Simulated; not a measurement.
# CsPbCl3: elastic constants

Method: DFT PBEsol, scalar-relativistic, plane waves, PAW.

## (1) Starting point

The structure is cubic, space group Pm-3m (No. 221). The conventional cell has a = 5.619 Å, b = 5.619 Å, c = 5.619 Å, α = 90.00°, β = 90.00°, γ = 90.00°. Cs (site symmetry m-3m) is surrounded by 12 Cl at 3.97 Å. Pb (site symmetry m-3m) has 6 Cl at 2.81 Å as nearest neighbours. Cl (site symmetry 4/mmm) has 2 Pb at 2.81 Å and 4 Cs at 3.97 Å as nearest neighbours.

Structure file:

```cif
data_structure
_symmetry_space_group_name_H-M 'Pm-3m'
_symmetry_Int_Tables_number 221
_cell_length_a 5.6187
_cell_length_b 5.6187
_cell_length_c 5.6187
_cell_angle_alpha 90.000
_cell_angle_beta 90.000
_cell_angle_gamma 90.000
_cell_volume 177.38
loop_
_atom_site_label
_atom_site_type_symbol
_atom_site_symmetry_multiplicity
_atom_site_Wyckoff_symbol
_atom_site_fract_x
_atom_site_fract_y
_atom_site_fract_z
_atom_site_occupancy
Cs1 Cs 1 a 0.00000 0.00000 0.00000 1
Pb1 Pb 1 b 0.50000 0.50000 0.50000 1
Cl1 Cl 3 c 0.50000 0.50000 0.00000 1
```

This cell was relaxed beforehand with the same method: volume 35.48 Å³/atom, gap on the mesh 1.83 eV.

## (2) A stricter relaxation

The response runs start from a cell at rest, found with their own mesh and filling of the bands.

Contents of input.yaml:

```yaml
crystal:
  lattice:
    - [5.6186534459, 0.0, 0.0]
    - [0.0, 5.6186534459, 0.0]
    - [0.0, 0.0, 5.6186534459]
  atoms:
    - { symbol: Cs, position: [0.0, 0.0, 0.0] }
    - { symbol: Pb, position: [0.5, 0.5, 0.5] }
    - { symbol: Cl, position: [0.5, 0.5, 0.0] }
    - { symbol: Cl, position: [0.0, 0.5, 0.5] }
    - { symbol: Cl, position: [0.5, 0.0, 0.5] }
basis:
  ecutwfc: 420
kpoints:
  mp_grid: { grid: [6, 6, 6] }
hamiltonian:
  xc: pbesol
scf:
  occupations: { method: fixed }
output:
  forces: true
  stress: true
  eigenvalues: true
relax:
  adjacent_minimum: "off"
  f_tol: 0.001
  max_steps: 60
  cell: { stress_tol: 0.01 }
```

Started as:

```sh
$ dft run input.yaml --threads 2 --pin off --max-ram 7168MiB --backend cpu --events-out ev --progress --plain --runs-dir out
```

**Question.** How long does this run take on 2 threads of Arm Neoverse V2, shared host, and how much memory does it need?

About 6.6 s, with a peak of 0.46 GiB.
